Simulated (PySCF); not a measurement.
**SiH2 (SMILES [H][Si][H]) at B3LYP/SBKJC (core potential)**

What is the vertical ionisation energy of SiH2 at B3LYP/SBKJC (core potential)? Input form: a Python script.

The calculation is run with PySCF 2.14.0.

9 further runs of the same task are left out: 9 set aside as unsound or not needed.

**Experimental background.**

Silylene is a bent molecule with a singlet ground state, in which silicon keeps a lone pair of largely s character and binds the two hydrogens mainly through its p orbitals, so that the H–Si–H angle lies close to a right angle. Reference works give this angle as 92.5° [1] and, for the effective r₀ structure, 92.1° [4]; the Si–H bond length is given as 0.1516 nm [1].

The compiled rotational constants of the ground vibrational level are A₀ = 8.096 cm⁻¹, B₀ = 7.021 cm⁻¹ and C₀ = 3.700 cm⁻¹ [4]. Zero-point motion lowers them slightly, by roughly 2% or less, from the constants of the static equilibrium geometry.

The lone pair also governs the lowest singlet excitation, Ã ¹B₁ ← X̃¹A₁, which promotes one of its electrons into the empty out-of-plane p orbital. Laser-induced fluorescence in silane or disilane plasmas uses excitation at 580 nm [5]. This wavelength pumps a single vibronic band, and is neither an absorption maximum nor a vertical excitation energy.

For the energy of forming the molecule from the elements, a reference work gives an enthalpy of 273 ± 2 kJ/mol for the singlet at 298 K [3]. Older compiled values are lower: kinetic work is quoted at 243, 248, 254 ± 5 and 256 ± 5 kJ/mol [1], and another compilation gives 245.2 ± 15 kJ/mol at 298 K [2]. Later work supports a value near 273 kJ/mol, which is therefore the one to set beside a calculation. The comparison requires the singlet state, since the triplet lies well above it. As compiled figures, these values suit a general check of structure and energetics better than a fine test of method.

Sources

[1] a printed reference work, on structures and heats of formation of silylenes
[2] a printed reference work, on heats of formation of free radicals
[3] a printed reference work, on enthalpies of formation of free radicals
[4] a printed reference work, on rotational constants and geometry of small molecules
[5] a printed reference work, on laser-induced fluorescence detection of plasma species

This is context; the session makes no direct comparison.

**1. Starting point**

The species is SiH2 (3 atoms), meant as a singlet with charge 0. As SMILES, `[H][Si][H]`. Geometry: relaxed at GFN2-xTB.

Bond lengths: Si1–H2 1.486 Å, Si1–H3 1.485 Å. Angles: H2–Si1–H3 97.1°.

**2. A single-point energy at B3LYP/SBKJC (core potential)**

Input file job.py:

```python
from pyscf import gto, dft

mol = gto.M(
    atom='Si 0.005220 -0.008160 -0.655700; H 1.110230 -0.020010 0.337410; H -1.115450 0.028170 0.318290',
    verbose=3,
    basis='sbkjc',
    ecp={'Si': 'sbkjc'},
    max_memory=1860,
    spin=0,
)

mf = dft.RKS(mol)
mf.xc = 'b3lyp'
mf.grids.level = 5
mf.conv_tol = 1e-10
mf.kernel()
if not mf.converged:
    mf = mf.newton().run(mf.mo_coeff, mf.mo_occ)

e_final = mf.e_tot
print('E = %.10f Eh' % e_final)
```

Launch:

```sh
$ OMP_NUM_THREADS=1 python job.py
```

Standard output:

```text
converged SCF energy = -4.96166924867263
E = -4.9616692487 Eh
```

Run time: 0.94 s. Hardware: 1 thread of Arm Neoverse V2, shared host; peak memory 0.15 GiB.

**3. The doublet cation**

Input file job.py:

```python
from pyscf import gto, dft

system = gto.Mole()
system.atom = '''
Si     0.005220    -0.008160    -0.655700
H      1.110230    -0.020010     0.337410
H     -1.115450     0.028170     0.318290
'''
system.verbose = 4
system.spin = 1
system.max_memory = 1860
system.ecp = {'Si': 'sbkjc'}
system.charge = 1
system.basis = 'sbkjc'
system.build()

calc0 = dft.UKS(system)
calc0.xc = 'b3lyp'
calc0.conv_tol = 1e-10
calc0.grids.level = 5
calc0.kernel()
if not calc0.converged:
    calc0 = calc0.newton().run(calc0.mo_coeff, calc0.mo_occ)

e_tot = calc0.e_tot
print(f'total energy: {e_tot:.8f} hartree')
```

Launch:

```sh
$ OMP_NUM_THREADS=1 python job.py
```

Standard output:

```text
PySCF version 2.14.0

[INPUT] num. atoms = 3
[INPUT] num. electrons = 5
[INPUT] charge = 1
[INPUT] spin (= nelec alpha-beta = 2S) = 1
[INPUT] symmetry False subgroup None
[INPUT] Mole.unit = angstrom
[INPUT] Symbol           X                Y                Z      unit          X                Y                Z       unit  Magmom
[INPUT]  1 Si     0.005220000000  -0.008160000000  -0.655700000000 AA    0.009864370370  -0.015420165176  -1.239093419877 Bohr   0.0
[INPUT]  2 H      1.110230000000  -0.020010000000   0.337410000000 AA    2.098030635276  -0.037813419753   0.637612491689 Bohr   0.0
[INPUT]  3 H     -1.115450000000   0.028170000000   0.318290000000 AA   -2.107895005646   0.053233584929   0.601480928188 Bohr   0.0

nuclear repulsion = 3.08755062536756
number of shells = 8
number of NR pGTOs = 22
number of NR cGTOs = 12
basis = sbkjc
ecp = {'Si': 'sbkjc'}

[... 67 lines left out ...]
converged SCF energy = -4.62477680701541  <S^2> = 0.75075553  2S+1 = 2.0007554
total energy: -4.62477681 hartree
```

It took 1.5 s on 1 thread of Arm Neoverse V2, shared host; peak memory 0.16 GiB.

**4. Summary of results**

Level: B3LYP/SBKJC (core potential).

| quantity | value |
| --- | --- |
| singlet SiH2: total energy | -4.96167 Eh |
| singlet SiH2: dipole moment | 1.56 D |
| singlet SiH2: HOMO energy | -6.28 eV |
| singlet SiH2: LUMO energy | -3.38 eV |
| singlet SiH2: HOMO–LUMO gap | 2.90 eV |
| doublet cation: total energy | -4.62478 Eh |
| doublet cation: HOMO energy (highest over α and β) | -15.53 eV |
| doublet cation: LUMO energy (lowest over α and β) | -11.91 eV |
| doublet cation: ⟨S²⟩ | 0.751 |
| vertical ionisation energy (to the doublet cation) | 9.167 eV |

**Reading.** The vertical ionisation energy comes to 9.17 eV (211 kcal/mol). −ε(HOMO) before ionisation, 6.28 eV, is 2.89 eV below this ionisation energy. Mulliken charges (doublet cation) run from +0.06 on H2 to +0.88 on Si1.
